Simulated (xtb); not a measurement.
# GFN1-xTB (ALPB dmf, coordinate angle, coordinate atoms (1, 2, 3), force constant 1 in the program's units, held value 90.6 degree) run of NClO (nitrosyl chloride)

We compute a geometry optimisation of NClO (nitrosyl chloride). 

The calculation is run with xtb 6.7.1.

2 further runs of the same task are left out: 2 set aside as unsound or not needed.

**Experimental background.**

Nitrosyl chloride is a bent triatomic molecule in which nitrogen is the central atom, bonded to oxygen and to chlorine. The properties below refer to the gas and are compiled values from reference works.

The Cl–N–O angle is 113.3° in the r0 structure, which is an effective geometry for the ground vibrational level [6]. The rotational constants of that level are A0 = 2.849 cm⁻¹, B0 = 0.191 cm⁻¹ and C0 = 0.179 cm⁻¹ [6]. Since B0 and C0 differ by only 0.012 cm⁻¹ while A0 is some fifteen times larger, the molecule is a near-prolate asymmetric top. Its total dipole moment is 1.9 D [5], and its first ionisation energy is 10.87 ± 0.01 eV [4].

The enthalpy of formation of the gas from the elements is 51.71 kJ/mol at 298.15 K [1]; a second work lists the standard value as 51.7 kJ/mol [3]. For the ideal gas at 0 K it is 12.83 ± 0.2 kcal/mol [2], or about 54 kJ/mol. The difference of about 2 kJ/mol between the two temperatures is in line with the heat contents involved, as the elements together take up slightly more heat on warming than the compound does. Zero-point motion makes the 0 K enthalpy higher, by roughly 0.7 kcal/mol, than the static energy difference between the molecule and its elements.

Sources

[1] a printed reference work, on standard thermodynamic data of inorganic substances
[2] a printed reference work, on enthalpies of formation of small gas molecules
[3] a printed reference work, on standard thermodynamic properties of inorganic substances
[4] a printed reference work, on gas-phase ionization energies and ion thermochemistry of chlorine compounds
[5] a printed reference work, on dielectric and surface properties of inorganic substances
[6] a printed reference work, on rotational constants and geometry of small molecules

This is context; the session makes no direct comparison.

**1. The structure to begin with**

The species is NClO (3 atoms), meant as a singlet with charge 0. As SMILES, `O=NCl`. The coordinates come from a GFN2-xTB relaxation. The run starts from this shape.

Bond lengths: O1–N2 1.163 Å, N2–Cl3 1.793 Å. Angles: O1–N2–Cl3 115.6°.

**2. A structure relaxation at GFN1-xTB (ALPB dmf, coordinate angle, coordinate atoms (1, 2, 3), force constant 1 in the program's units, held value 90.6 degree)**

xtb.inp

```
$chrg 0
$spin 0
$opt
   microcycle=50
$constrain
   force constant=1
   angle: 1, 2, 3, 90.6
$end
```

geo.gen

```
3 C
 O N Cl
   1  1      0.99545000     -0.32604000      0.51265000
   2  2      0.00586000     -0.55139000     -0.05607000
   3  3     -1.00131000      0.87744000     -0.45658000
```

Started as:

```
xtb geo.gen --alpb dmf --iterations 50 --input xtb.inp --gfn 1 -o vtight | tee run.log
```

Output:

```text
* xtb version 6.7.1
[...]
      * Solvation model:               ALPB
        Solvent                        dmf
[...]
        Solvent mass                       7.3100E+01 g/mol
[...]
          :  # basis functions                  18          :
[...]
          :  # electrons                        18          :
[...]
          :  Hamiltonian                  GFN1-xTB          :
[...]
          :  net charge                          0          :
          :  unpaired electrons                  0          :
[...]
   *** convergence criteria satisfied after 8 iterations ***
[...]
   *** GEOMETRY OPTIMIZATION CONVERGED AFTER 10 ITERATIONS ***
[...]
   *** convergence criteria satisfied after 3 iterations ***
[...]
         ::                     SUMMARY                     ::
         :::::::::::::::::::::::::::::::::::::::::::::::::::::
         :: total energy             -11.990375258645 Eh    ::
         :: total w/o Gsasa/hb       -11.988671961753 Eh    ::
         :: gradient norm              0.000121910382 Eh/a0 ::
         :: HOMO-LUMO gap              1.608982371075 eV    ::
         ::.................................................::
         :: SCC energy               -12.023644169781 Eh    ::
         :: -> electrostatic           0.017485712825 Eh    ::
         :: -> Gsolv                  -0.002611494122 Eh    ::
         ::    -> Gelec               -0.000908197229 Eh    ::
         ::    -> Gsasa               -0.009638429148 Eh    ::
         ::    -> Ghb                  0.000000000000 Eh    ::
         ::    -> Gshift               0.007935132256 Eh    ::
         :: repulsion energy           0.027985736053 Eh    ::
         :: dispersion energy         -0.000529549543 Eh    ::
         :: halogen bond corr.         0.000000000000 Eh    ::
[...]
         9        2.0000           -0.4508774             -12.2690 (HOMO)
        10                         -0.3917484             -10.6600 (LUMO)
[...]
     #   Z sym  total        # sym  WBO       # sym  WBO       # sym  WBO
 ---------------------------------------------------------------------------
     1   8 O    2.163 --     2 N    1.942     3 Cl   0.221
     2   7 N    2.932 --     1 O    1.942     3 Cl   0.990
     3  17 Cl   1.211 --     2 N    0.990     1 O    0.221
 ---------------------------------------------------------------------------
[...]
          | TOTAL ENERGY              -11.990375258645 Eh   |
          | GRADIENT NORM               0.000121910382 Eh/α |
          | HOMO-LUMO GAP               1.608982371075 eV   |
           -------------------------------------------------
[...]
```

Standard error:

```text
normal termination of xtb
```

It took 0.059 s on 1 thread of Intel Xeon Platinum 8259CL at 2.50GHz (Skylake/Cascade Lake), shared host.

Steps, from the record of the run:

```
step  energy from the first frame kept (eV)
   0                                 0.0000
   1                                -4.2703
   2                                -4.3634
   3                                -4.3704
   4                                -4.3740
   5                                -4.3762
   6                                -4.3767
   7                                -4.3767
   8                                -4.3767
   9                                -4.3767
```

After the run. Bond lengths: O1–N2 1.174 Å, N2–Cl3 1.890 Å. Angles: O1–N2–Cl3 95.0°.

**3. Summary of results**

Level: GFN1-xTB (ALPB dmf, coordinate angle, coordinate atoms (1, 2, 3), force constant 1 in the program's units, held value 90.6 degree).

| quantity | value |
| --- | --- |
| total energy at the end | -11.99038 Eh |
| dipole moment | 1.06 D |
| HOMO energy | -12.27 eV |
| LUMO energy | -10.66 eV |
| HOMO–LUMO gap | 1.61 eV |
| dispersion energy | -1.39 kJ/mol |
| solvent term in the energy | -6.9 kJ/mol |

**Reading.** At the final geometry: Bond lengths: O1–N2 1.174 Å, N2–Cl3 1.890 Å. Angles: O1–N2–Cl3 95.0°. Mulliken charges run from -0.28 on O1 to +0.31 on N2.
